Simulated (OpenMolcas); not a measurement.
# A workflow on doublet [P2]+

We compute the energy (UHF/STO-3G), then the energy (CASSCF(3,3)/STO-3G), then a single-point energy (CASPT2(3,3)/STO-3G), then the energy (SC-NEVPT2(3,3)/STO-3G), then a single-point energy (MRCI(3,3)/STO-3G) of doublet [P2]+. 

The calculation is run with OpenMolcas 26.06.

3 further runs of the same task are left out: 3 set aside as unsound or not needed.

**What is known from experiment.**

Diphosphorus, P₂: measured properties of the free molecule

All the values here are for P₂ in the gas and are taken from reference works.

Spectroscopy gives the geometry and the vibration of the molecule in its electronic ground state, X ¹Σg⁺. Ultraviolet spectroscopy puts the equilibrium P–P distance at 1.8931 Å [8]. Other compiled equilibrium distances are 1.8939 Å [5] and 1.89 Å [7], so the two more closely quoted lengths differ by 0.0008 Å. The harmonic vibrational constant ωₑ is given as 780.89 cm⁻¹ [5] and 780.8 cm⁻¹ [7]. Both are harmonic constants, to be compared with a calculated harmonic frequency; the observed fundamental lies a few cm⁻¹ lower because the bond is anharmonic.

Ionisation of the neutral molecule requires 10.53 eV [9] or 10.56 eV [7], a difference of 0.03 eV.

For dissociation into two phosphorus atoms, the energy D₀ of the ground state is 5.031 eV [5]. A second compilation gives a dissociation energy of 5.03 eV [6], and a third gives a P–P bond energy of 117 kcal/mol [4], or about 5.1 eV. D₀ is counted from the lowest vibrational level, so the well depth from a static calculation has to be reduced by the zero-point energy, about 0.05 eV, before the two are compared.

Thermochemical data give the enthalpy of formation of the gas from white phosphorus. The compiled values are 144.0 ± 2 kJ/mol at 298.15 K [3] and 143.65 ± 2.1 kJ/mol [1], which agree well within their uncertainties. An older value, 33.82 kcal/mol at 298.15 K [2], is lower by roughly 2 kJ/mol. White phosphorus is not the most stable form of the element, and a calculation that takes black phosphorus as its reference should give a larger enthalpy of formation.

Sources

[1] a printed reference work, on standard thermodynamic properties of minerals and elements
[2] a printed reference work, on heats and free energies of formation of compounds
[3] a printed reference work, on standard thermochemical values of elements and compounds
[4] a printed reference work, on lone pairs, electronegativity and diatomic bond energies
[5] a printed reference work, on spectroscopic constants of diatomic molecules
[6] a printed reference work, on electron affinities and diatomic molecule dissociation energies
[7] a printed reference work, on atomic polarizabilities and spectroscopic constants of diatomic molecules
[8] a printed reference work, on gas-phase molecular structures of inorganic molecules
[9] a printed reference work, on ionic radii, ionisation potentials and electron affinities

This is context; the session makes no direct comparison.

## Step 1: Starting point

The species is [P2]+ (2 atoms), meant as a doublet with charge +1. SMILES of the parent species: `P#P`. The bond length is the one measured for the parent species. That shape belongs to the parent species and isn't relaxed for this state.

Bond lengths: P1–P2 1.893 Å.

## Step 2: The energy at UHF/STO-3G (run 1)

step1.inp

```
&gateway
baslib=$CurrDir
basisset
P.STO-3G....
P1 0.000000 0.000000 0.000000 angstrom
P2 0.000000 0.000000 1.893400 angstrom
End of Basis
&seward
&scf
uhf
charge=1
spin=2
scramble=0.25
prorbitals=1 1
```

The basis set STO-3G is read from a file made from the Basis Set Exchange's data (not shown).

Started as:

```console
$ export MOLCAS_MEM=1860
$ pymolcas step1.inp > step1.log
```

Log, shortened:

```text
--- Start Module: gateway ---
[...]
--- Stop Module: gateway /rc=_RC_ALL_IS_WELL_ ---
--- Start Module: seward ---
[...]
      Basis functions           18
--- Stop Module: seward /rc=_RC_ALL_IS_WELL_ ---
--- Start Module: scf ---
[...]
       Convergence after  62 Iterations
[...]
::    Total SCF energy                               -673.5590330632
[...]
      Total spin, S                                     0.7259305380
[...]
      Total electronic charge=   29.000000
      Total            charge=    1.000000
[...]
      Dipole Moment (debye):
      Origin of the operator (angstrom)=    0.0000    0.0000    0.9467
                   X=  1.8605E-03               Y= -4.6027E-04               Z=  4.8791E-01           Total=  4.8792E-01
      Center of Charge (angstrom)
[...]
--- Stop Module: scf /rc=_RC_ALL_IS_WELL_ ---
[...]
```

Run time: 2.8 s. Hardware: 1 thread of Arm Neoverse V1, shared host; peak memory 0.37 GiB.

## Step 3: A single-point energy at CASSCF(3,3)/STO-3G (run 2)

step2.inp

```
&GATEWAY
BasLib
$CurrDir
BasisSet
P.STO-3G....
P1 0.000000 0.000000 0.000000 angstrom
P2 0.000000 0.000000 1.893400 angstrom
End of Basis
&SEWARD
&RASSCF
FileOrb
$CurrDir/step1.UnaOrb
Spin
2
Nactel
3 0 0
Inactive
13
Ras2
3
OrbListing
Nothing
OrbAppear
Compact
```

The basis set STO-3G is read from a file made from the Basis Set Exchange's data (not shown).

Started as:

```console
$ export MOLCAS_MEM=1860
$ pymolcas step2.inp > step2.log
```

Log, shortened:

```text
--- Start Module: gateway ---
[...]
--- Stop Module: gateway /rc=_RC_ALL_IS_WELL_ ---
--- Start Module: seward ---
[...]
      Basis functions           18
--- Stop Module: seward /rc=_RC_ALL_IS_WELL_ ---
--- Start Module: rasscf ---
[...]
      Number of active orbitals                  3
[...]
      Spin quantum number                      0.5
[...]
      Active orbitals                            3
[...]
      Number of CSFs                             8
[...]
      Number of root(s) required                 1
[...]
      Convergence after 60 iterations
[...]
      printout of CI-coefficients larger than  0.05 for root  1
      energy=    -673.587831
      conf/sym  111     Coeff  Weight
             1  2u0  -0.95569 0.91334
             8  0u2  -0.29438 0.08666
      Natural orbitals and occupation numbers for root  1
      sym 1:   1.826676   1.000000   0.173324
      ************************************************************************************************************************
      *                                                    Final results                                                     *
[...]
::    RASSCF root number  1 Total energy:   -673.58783128
[...]
      Total electronic charge=   29.000000
      Total            charge=    1.000000
[...]
      Dipole Moment (debye):
      Origin of the operator (angstrom)=    0.0000    0.0000    0.9467
                   X=  8.7155E-05               Y= -2.2810E-05               Z= -2.3429E-04           Total=  2.5102E-04
      Center of Charge (angstrom)
[...]
--- Stop Module: rasscf /rc=_RC_ALL_IS_WELL_ ---
[...]
```

Wall time 2.8 s (1 thread of Arm Neoverse V1, shared host); peak memory 0.37 GiB.

## Step 4: A single-point energy at CASPT2(3,3)/STO-3G (run 3)

step3.inp

```
&GATEWAY
BasLib
$CurrDir
BasisSet
P.STO-3G....
P1 0.000000 0.000000 0.000000 angstrom
P2 0.000000 0.000000 1.893400 angstrom
End of Basis
&SEWARD
&RASSCF
FileOrb
$CurrDir/step2.RasOrb
Spin
2
Nactel
3 0 0
Inactive
13
Ras2
3
OrbListing
Nothing
OrbAppear
Compact
&CASPT2
Imaginary
0.1
Frozen
10
```

The basis set STO-3G is read from a file made from the Basis Set Exchange's data (not shown).

Started as:

```console
$ export MOLCAS_MEM=1860
$ pymolcas step3.inp > step3.log
```

Log, shortened:

```text
--- Start Module: gateway ---
[...]
--- Stop Module: gateway /rc=_RC_ALL_IS_WELL_ ---
[...]
      Basis functions           18
[...]
--- Start Module: rasscf ---
[...]
      Number of active orbitals                  3
[...]
      Spin quantum number                      0.5
[...]
      Active orbitals                            3
[...]
      Number of CSFs                             8
[...]
      Number of root(s) required                 1
[...]
      Convergence after  4 iterations
[...]
      printout of CI-coefficients larger than  0.05 for root  1
      energy=    -673.587831
      conf/sym  111     Coeff  Weight
             1  2u0  -0.95569 0.91334
             8  0u2  -0.29438 0.08666
      Natural orbitals and occupation numbers for root  1
      sym 1:   1.826675   1.000000   0.173325
      ************************************************************************************************************************
      *                                                    Final results                                                     *
[...]
::    RASSCF root number  1 Total energy:   -673.58783128
[...]
      Total electronic charge=   29.000000
      Total            charge=    1.000000
[...]
      Dipole Moment (debye):
      Origin of the operator (angstrom)=    0.0000    0.0000    0.9467
                   X=  6.7788E-05               Y= -1.7707E-05               Z= -3.0997E-04           Total=  3.1779E-04
      Center of Charge (angstrom)
[...]
--- Stop Module: rasscf /rc=_RC_ALL_IS_WELL_ ---
--- Start Module: caspt2 ---
[...]
 ###    WARNING: User changed nr of frozen orbitals.                         ###
 ###############################################################################
[...]
      E2 (Variational):          -0.0569001026
      Total energy:            -673.6447313851
[...]
      Reference weight:           0.95664
[...]
::    CASPT2 Root  1     Total energy:   -673.64473139
[...]
--- Stop Module: caspt2 /rc=_RC_ALL_IS_WELL_ ---
[...]
```

Wall time 1.8 s (1 thread of Arm Neoverse V1, shared host); peak memory 0.37 GiB.

## Step 5: The energy at SC-NEVPT2(3,3)/STO-3G (run 4)

step4.input

```
&gateway
 baslib=$CurrDir
 basisset
 P.STO-3G....
 P1 0.000000 0.000000 0.000000 angstrom
 P2 0.000000 0.000000 1.893400 angstrom
 End of Basis

&seward

&rasscf
 fileorb=$CurrDir/step2.RasOrb
 spin=2
 nactel=3 0 0
 inactive=13
 ras2=3
 orblisting=Nothing
 orbappear=Compact

&caspt2
 sc-nevpt2
 frozen=10
```

The basis set STO-3G is read from a file made from the Basis Set Exchange's data (not shown).

Started as:

```console
$ export MOLCAS_MEM=1860
$ pymolcas step4.input > step4.log
```

Log, shortened:

```text
--- Start Module: gateway ---
[...]
--- Stop Module: gateway /rc=_RC_ALL_IS_WELL_ ---
[...]
      Basis functions           18
[...]
--- Start Module: rasscf ---
[...]
      Number of active orbitals                  3
[...]
      Spin quantum number                      0.5
[...]
      Active orbitals                            3
[...]
      Number of CSFs                             8
[...]
      Number of root(s) required                 1
[...]
      Convergence after  4 iterations
[...]
      printout of CI-coefficients larger than  0.05 for root  1
      energy=    -673.587831
      conf/sym  111     Coeff  Weight
             1  2u0  -0.95569 0.91334
             8  0u2  -0.29438 0.08666
      Natural orbitals and occupation numbers for root  1
      sym 1:   1.826675   1.000000   0.173325
      ************************************************************************************************************************
      *                                                    Final results                                                     *
[...]
::    RASSCF root number  1 Total energy:   -673.58783128
[...]
      Total electronic charge=   29.000000
      Total            charge=    1.000000
[...]
      Dipole Moment (debye):
      Origin of the operator (angstrom)=    0.0000    0.0000    0.9467
                   X=  6.7788E-05               Y= -1.7707E-05               Z= -3.0997E-04           Total=  3.1779E-04
      Center of Charge (angstrom)
[...]
--- Stop Module: rasscf /rc=_RC_ALL_IS_WELL_ ---
--- Start Module: caspt2 ---
[...]
 ###    WARNING: User changed nr of frozen orbitals.                         ###
 ###############################################################################
[...]
      E2 (Variational):          -0.0558092440
[...]
      E2 (Variational):          -0.0556982590
      Total energy:            -673.6435295415
[...]
      Reference weight:           0.95822
[...]
::    SC-NEVPT2 Root  1     Total energy:   -673.64352954
[...]
--- Stop Module: caspt2 /rc=_RC_ALL_IS_WELL_ ---
[...]
```

Run time: 1.8 s. Hardware: 1 thread of Arm Neoverse V1, shared host; peak memory 0.37 GiB.

## Step 6: The energy at MRCI(3,3)/STO-3G (run 5)

step5.input

```
* P2 MRCI

&gateway
 baslib=$CurrDir
 basisset
 P.STO-3G....
 P1 0.000000 0.000000 0.000000 angstrom
 P2 0.000000 0.000000 1.893400 angstrom
 End of Basis

&seward

&rasscf
 fileorb=$CurrDir/step2.RasOrb
 spin=2
 nactel=3 0 0
 inactive=13
 ras2=3
 orblisting=Nothing
 orbappear=Compact

&motra
 lumorb
 frozen=10

&guga
 electrons=9
 spin=2
 inactive=3
 active=3
 ciall=1

&mrci
 sdci
```

The basis set STO-3G is read from a file made from the Basis Set Exchange's data (not shown).

Started as:

```console
$ export MOLCAS_MEM=1860
$ pymolcas step5.input > step5.log
```

Log, shortened:

```text
--- Start Module: gateway ---
[...]
--- Stop Module: gateway /rc=_RC_ALL_IS_WELL_ ---
[...]
      Basis functions           18
[...]
      Number of active orbitals                  3
[...]
      Spin quantum number                      0.5
[...]
      Active orbitals                            3
[...]
      Number of CSFs                             8
[...]
      Number of root(s) required                 1
[...]
      Convergence after  4 iterations
[...]
      printout of CI-coefficients larger than  0.05 for root  1
      energy=    -673.587831
      conf/sym  111     Coeff  Weight
             1  2u0  -0.95569 0.91334
             8  0u2  -0.29438 0.08666
      Natural orbitals and occupation numbers for root  1
      sym 1:   1.826675   1.000000   0.173325
      ************************************************************************************************************************
      *                                                    Final results                                                     *
[...]
::    RASSCF root number  1 Total energy:   -673.58783128
[...]
      Dipole Moment (debye):
      Origin of the operator (angstrom)=    0.0000    0.0000    0.9467
                   X=  6.7788E-05               Y= -1.7707E-05               Z= -3.0997E-04           Total=  3.1779E-04
      Center of Charge (angstrom)
[...]
      *** WARNING: Default frozen orbitals is overwritten by user input.
      *** Default values:  10
[...]
--- Start Module: guga ---
[...]
--- Stop Module: guga /rc=_RC_ALL_IS_WELL_ ---
--- Start Module: mrci ---
[...]
       (But an ACPF correction will be computed)
       USE THE DEFAULT ACPF G-VALUE GFAC=  0.22222222222222221
[...]
                      CI ENERGY:  -673.65933185
[...]
                ACPF CORRECTION:    -0.00439035
[...]
      Total electronic charge=   29.000000
      Total            charge=    1.000000
[...]
     ACPF CORRECTION:     -0.00439035
[...]
  CI State   1     Total energy:   -673.65933185     QDav:     -0.00574554     QACPF:     -0.00439035
[...]
--- Stop Module: mrci /rc=_RC_ALL_IS_WELL_ ---
[...]
```

Wall time 1.8 s (1 thread of Arm Neoverse V1, shared host); peak memory 0.37 GiB.

## Step 7: What came out

| quantity | value |
| --- | --- |
| run 1, UHF/STO-3G: total energy | -673.55903 Eh |
| run 1, UHF/STO-3G: HOMO energy (highest over α and β) | -15.35 eV |
| run 1, UHF/STO-3G: LUMO energy (lowest over α and β) | -5.82 eV |
| run 1, UHF/STO-3G: ⟨S²⟩ | 1.253 |
| run 2, CASSCF(3,3)/STO-3G: total energy | -673.58783 Eh |
| run 3, CASPT2(3,3)/STO-3G: total energy | -673.64473 Eh |
| run 4, SC-NEVPT2(3,3)/STO-3G: total energy | -673.64353 Eh |
| run 5, MRCI(3,3)/STO-3G: total energy | -673.65933 Eh |

In words: ⟨S²⟩ (run 1, UHF/STO-3G) is 1.25 where a pure doublet has 0.75: the reference is spin-contaminated.
